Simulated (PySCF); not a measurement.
# C4H12Si: a look at the electrons

For C4H12Si, the scripts below analyse its density (charges, bond critical points, surface potential), see where an electron leaves and enters and measure its response to a uniform field.

Program: PySCF 2.14.0. Level of theory: levels as typed in each script, gas phase, geometry from GFN2-xTB. These are calculated values, not measurements.

## Step 1: The system as given

SMILES `C[Si](C)(C)C`, 17 atoms, charge 0, spin multiplicity 1.

Bond lengths: C1–Si2 1.909 Å, C1–H6 1.086 Å, C1–H7 1.087 Å, C1–H8 1.084 Å, Si2–C3 1.909 Å, Si2–C4 1.909 Å, Si2–C5 1.909 Å, C3–H9 1.087 Å, C3–H10 1.086 Å, C3–H11 1.084 Å, C4–H12 1.086 Å, C4–H13 1.083 Å, C4–H14 1.084 Å, C5–H15 1.086 Å, C5–H16 1.086 Å, C5–H17 1.087 Å. Angles: Si2–C1–H6 111.4°, Si2–C1–H7 111.3°, Si2–C1–H8 111.5°, H6–C1–H7 106.3°, H6–C1–H8 107.5°, H7–C1–H8 108.6°, C1–Si2–C3 109.6°, C1–Si2–C4 109.4°, C1–Si2–C5 109.5°, C3–Si2–C4 109.5°, C3–Si2–C5 109.4°, C4–Si2–C5 109.5°, Si2–C3–H9 111.3°, Si2–C3–H10 111.3°, Si2–C3–H11 111.5°, H9–C3–H10 107.3°, H9–C3–H11 107.6°, H10–C3–H11 107.5° and more.

Coordinates:

```mol
C4H12Si
  3D, bonds by distance, orders not assigned

 17 16  0  0  0  0  0  0  0  0999 V2000
   -1.3548   -0.0683    1.3427 C   0  0
    0.0004   -0.0002   -0.0000 Si  0  0
    0.1648   -1.7117   -0.8294 C   0  0
    1.6643    0.4818    0.8024 C   0  0
   -0.4725    1.2996   -1.3162 C   0  0
   -2.3151   -0.3523    0.9214 H   0  0
   -1.1221   -0.8108    2.1017 H   0  0
   -1.4825    0.8936    1.8268 H   0  0
   -0.7654   -2.0121   -1.3040 H   0  0
    0.4214   -2.4793   -0.1047 H   0  0
    0.9365   -1.7111   -1.5912 H   0  0
    2.4626    0.5182    0.0663 H   0  0
    1.9597   -0.2301    1.5631 H   0  0
    1.6100    1.4570    1.2733 H   0  0
   -0.5857    2.2859   -0.8757 H   0  0
   -1.4239    1.0612   -1.7835 H   0  0
    0.2880    1.3732   -2.0899 H   0  0
  1  2  8  0
  2  3  8  0
  2  4  8  0
  2  5  8  0
  1  6  8  0
  1  7  8  0
  1  8  8  0
  3  9  8  0
  3 10  8  0
  3 11  8  0
  4 12  8  0
  4 13  8  0
  4 14  8  0
  5 15  8  0
  5 16  8  0
  5 17  8  0
M  END
```

## Step 2: Density, bond paths and surface potential (PBE/def2-tzvp)

The input, input.py:

```python
import numpy as np
from pyscf import gto, scf, dft
from pyscf.scf import atom_ks, atom_hf
from scipy.linalg import block_diag

def solve(mol, dm0=None, hcore=None):
    mf = (dft.UKS if mol.spin else dft.RKS)(mol, xc='pbe')
    mf.grids.level = 3
    mf = mf.density_fit(auxbasis='def2-universal-jkfit')
    mf.conv_tol, mf.max_cycle = 1e-8, 80
    if hcore is not None:
        mf.get_hcore = lambda *args: hcore
    mf.kernel(dm0)
    if not mf.converged:
        mf = mf.newton().run(mf.mo_coeff, mf.mo_occ, max_cycle=30)
    assert mf.converged, 'SCF not converged'
    return mf

mol = gto.M(atom='''
C     -1.35477    -0.06826     1.34270
Si     0.00039    -0.00017    -0.00003
C      0.16478    -1.71167    -0.82942
C      1.66431     0.48182     0.80235
C     -0.47248     1.29962    -1.31617
H     -2.31510    -0.35235     0.92144
H     -1.12209    -0.81078     2.10170
H     -1.48252     0.89357     1.82677
H     -0.76536    -2.01214    -1.30401
H      0.42143    -2.47933    -0.10469
H      0.93645    -1.71107    -1.59118
H      2.46264     0.51817     0.06632
H      1.95967    -0.23011     1.56311
H      1.61004     1.45704     1.27326
H     -0.58568     2.28587    -0.87570
H     -1.42388     1.06124    -1.78350
H      0.28803     1.37316    -2.08990
''', basis='def2-tzvp', charge=0, spin=0, verbose=4)
mf = solve(mol)
mf.analyze()
# spherically averaged free atoms, for the promolecule
atm = atom_ks.get_atm_nrks(mol, xc='pbe')
pro = block_diag(*[(atm[a[0]][2] * atm[a[0]][3]) @ atm[a[0]][2].T for a in mol._atom])
np.savez('result.npz', e=mf.e_tot, c=mf.mo_coeff, occ=mf.mo_occ, eps=mf.mo_energy, pro=pro, dip=mf.dip_moment(verbose=0), s2=mf.spin_square()[0])
```

Command:

```console
> OMP_NUM_THREADS=1 python input.py
```

## Step 4: Removing and adding an electron (PBE/def2-tzvp)

The input, input.py:

```python
import numpy as np
from pyscf import gto, scf, dft
from pyscf.scf import atom_ks, atom_hf
from scipy.linalg import block_diag

def solve(mol, dm0=None, hcore=None):
    mf = (dft.UKS if mol.spin else dft.RKS)(mol, xc='pbe')
    mf.grids.level = 3
    mf = mf.density_fit(auxbasis='def2-universal-jkfit')
    mf.conv_tol, mf.max_cycle = 1e-8, 80
    if hcore is not None:
        mf.get_hcore = lambda *args: hcore
    mf.kernel(dm0)
    if not mf.converged:
        mf = mf.newton().run(mf.mo_coeff, mf.mo_occ, max_cycle=30)
    assert mf.converged, 'SCF not converged'
    return mf

mol = gto.M(atom='''
C     -1.35477    -0.06826     1.34270
Si     0.00039    -0.00017    -0.00003
C      0.16478    -1.71167    -0.82942
C      1.66431     0.48182     0.80235
C     -0.47248     1.29962    -1.31617
H     -2.31510    -0.35235     0.92144
H     -1.12209    -0.81078     2.10170
H     -1.48252     0.89357     1.82677
H     -0.76536    -2.01214    -1.30401
H      0.42143    -2.47933    -0.10469
H      0.93645    -1.71107    -1.59118
H      2.46264     0.51817     0.06632
H      1.95967    -0.23011     1.56311
H      1.61004     1.45704     1.27326
H     -0.58568     2.28587    -0.87570
H     -1.42388     1.06124    -1.78350
H      0.28803     1.37316    -2.08990
''', basis='def2-tzvp', charge=0, spin=0, verbose=4)
mf = solve(mol)
out = dict(e0=mf.e_tot, dm0=mf.make_rdm1(), c=mf.mo_coeff, occ=mf.mo_occ, eps=mf.mo_energy)
for name, dq, spin in [('cation', 1, 1)]:
    ion = mol.copy().set(charge=mol.charge + dq, spin=spin).build()
    mi = solve(ion)
    if spin and dq > 0 and mol.nao < 130:
        c, _, stable, _ = mi.stability(return_status=True)
        if not stable:
            mi = solve(ion, mi.make_rdm1(c, mi.mo_occ))
    print(name, 'vertical energy change / eV', (mi.e_tot - mf.e_tot) * 27.211386)
    out.update({'e_' + name: mi.e_tot, 'dm_' + name: mi.make_rdm1(), 's2_' + name: mi.spin_square()[0], 'eps_' + name: mi.mo_energy, 'occ_' + name: mi.mo_occ})
# spherically averaged free atoms, for the promolecule
atm = atom_ks.get_atm_nrks(mol, xc='pbe')
pro = block_diag(*[(atm[a[0]][2] * atm[a[0]][3]) @ atm[a[0]][2].T for a in mol._atom])
np.savez('result.npz', pro=pro, **out)
```

## Step 5: Response to an electric field (PBE/def2-tzvp)

The input, input.py:

```python
import numpy as np
from pyscf import gto, scf, dft
from pyscf.scf import atom_ks, atom_hf
from scipy.linalg import block_diag

def solve(mol, dm0=None, hcore=None):
    mf = (dft.UKS if mol.spin else dft.RKS)(mol, xc='pbe')
    mf.grids.level = 3
    mf = mf.density_fit(auxbasis='def2-universal-jkfit')
    mf.conv_tol, mf.max_cycle = 1e-8, 80
    if hcore is not None:
        mf.get_hcore = lambda *args: hcore
    mf.kernel(dm0)
    if not mf.converged:
        mf = mf.newton().run(mf.mo_coeff, mf.mo_occ, max_cycle=30)
    assert mf.converged, 'SCF not converged'
    return mf

mol = gto.M(atom='''
C     -1.35477    -0.06826     1.34270
Si     0.00039    -0.00017    -0.00003
C      0.16478    -1.71167    -0.82942
C      1.66431     0.48182     0.80235
C     -0.47248     1.29962    -1.31617
H     -2.31510    -0.35235     0.92144
H     -1.12209    -0.81078     2.10170
H     -1.48252     0.89357     1.82677
H     -0.76536    -2.01214    -1.30401
H      0.42143    -2.47933    -0.10469
H      0.93645    -1.71107    -1.59118
H      2.46264     0.51817     0.06632
H      1.95967    -0.23011     1.56311
H      1.61004     1.45704     1.27326
H     -0.58568     2.28587    -0.87570
H     -1.42388     1.06124    -1.78350
H      0.28803     1.37316    -2.08990
''', basis='def2-tzvp', charge=0, spin=0, verbose=4)
field = np.array([0.004, 0.0, 0.0])  # atomic units
mol.set_common_orig(mol.atom_charges() @ mol.atom_coords() / mol.atom_charges().sum())
mf = solve(mol)
out = dict(dm0=mf.make_rdm1(), d0=mf.dip_moment(unit='AU'), e0=mf.e_tot)
for name, sign in (('p', 1), ('m', -1)):
    h = mf.get_hcore() + sign * np.einsum('x,xij->ij', field, mol.intor('int1e_r'))
    mi = solve(mol, mf.make_rdm1(), h)
    out.update({'dm' + name: mi.make_rdm1(), 'd' + name: mi.dip_moment(unit='AU'), 'e' + name: mi.e_tot})
# spherically averaged free atoms, for the promolecule
atm = atom_ks.get_atm_nrks(mol, xc='pbe')
pro = block_diag(*[(atm[a[0]][2] * atm[a[0]][3]) @ atm[a[0]][2].T for a in mol._atom])
np.savez('result.npz', pro=pro, **out)
```

(Steps that only read results are left out.)

What does the calculation give? Wanted: dipole moment; HOMO, LUMO; polarisability along the field.

The runs gave:

| quantity | value |
| --- | --- |
| dipole moment (PBE/def2-tzvp) | 0.01 D |
| HOMO, LUMO (PBE/def2-tzvp) | -6.99, 0.16 eV |
| polarisability along the field (PBE/def2-tzvp) | 77.9 bohr³ |

In words: At PBE/def2-tzvp: The highest Hirshfeld charge is on Si2 (+0.38 e), the lowest on C1, C3, C4 and C5 (−0.20 e). The geometry was not optimised at these levels.

**Sources of the measured values.**

Tetramethylsilane, $\mathrm{Si(CH_3)_4}$: measured properties of the free molecule

Gas electron diffraction gives an Si–C bond length of $1.875\ \text{Å}$ [3], a compiled value. The compiled C–H bond dissociation enthalpy, for loss of H to form $\mathrm{(CH_3)_3SiCH_2}$, is $415.1 \pm 4.2\ \mathrm{kJ\,mol^{-1}}$ at $298\ \mathrm{K}$ [1]. Zero-point energy lowers it by some $30$–$40\ \mathrm{kJ\,mol^{-1}}$ relative to a difference of bare electronic energies, far more than the quoted uncertainty.

Photoelectron spectroscopy of the gas places the Si 2p level at a binding energy of $105.8\ \mathrm{eV}$ [4]. The geminal H–H coupling within a methyl group, from $^1\mathrm{H}$ NMR, is $^2J = -14.1\ \mathrm{Hz}$ [5]; it was probably measured in the liquid rather than the gas and, since the protons are equivalent, likely derived from an H–D coupling.

Photoionisation gives an appearance energy of $13.81 \pm 0.02\ \mathrm{eV}$ for $\mathrm{CH_5Si^+}$ formed with $\mathrm{C_2H_4}$ and $\mathrm{CH_3}$, approximately corrected for hot bands [2]. Because this fragmentation requires rearrangement, the figure is best treated as an upper limit to the reaction enthalpy.

Compiled activation energies for hydrogen abstraction come from Arrhenius fits to gas kinetics, and are not barrier heights on the potential surface. They are $7.2\ \mathrm{kcal\,mol^{-1}}$ for attack by $\mathrm{CF_3}$ and $11.4\ \mathrm{kcal\,mol^{-1}}$ for $\mathrm{C_2H_5}$ [6]. The value for $\mathrm{CH_3}$, $11.0\ \mathrm{kcal\,mol^{-1}}$, is an older determination, and others in the same compilation are lower, near $10\ \mathrm{kcal\,mol^{-1}}$ [6]; it is therefore doubtful.

Sources

[1] a printed reference work, on bond dissociation energies of polyatomic molecules
[2] a printed reference work, on ionization and appearance potentials of silicon compounds
[3] a printed reference work, on gas-phase molecular structures of organic and organometallic molecules
[4] a printed reference work, on core-level binding energies from photoelectron spectroscopy
[5] a printed reference work, on proton NMR spin systems and coupling constants
[6] a printed reference work, on gas-phase hydrogen abstraction by radicals from silanes

Time and hardware: 3 timed runs behind this (inputs of 17 atoms) took 17 s to 1.8 min of wall time each, on one thread of AMD EPYC 9R45 (Zen 5). The hosts were shared, so the times are rough.
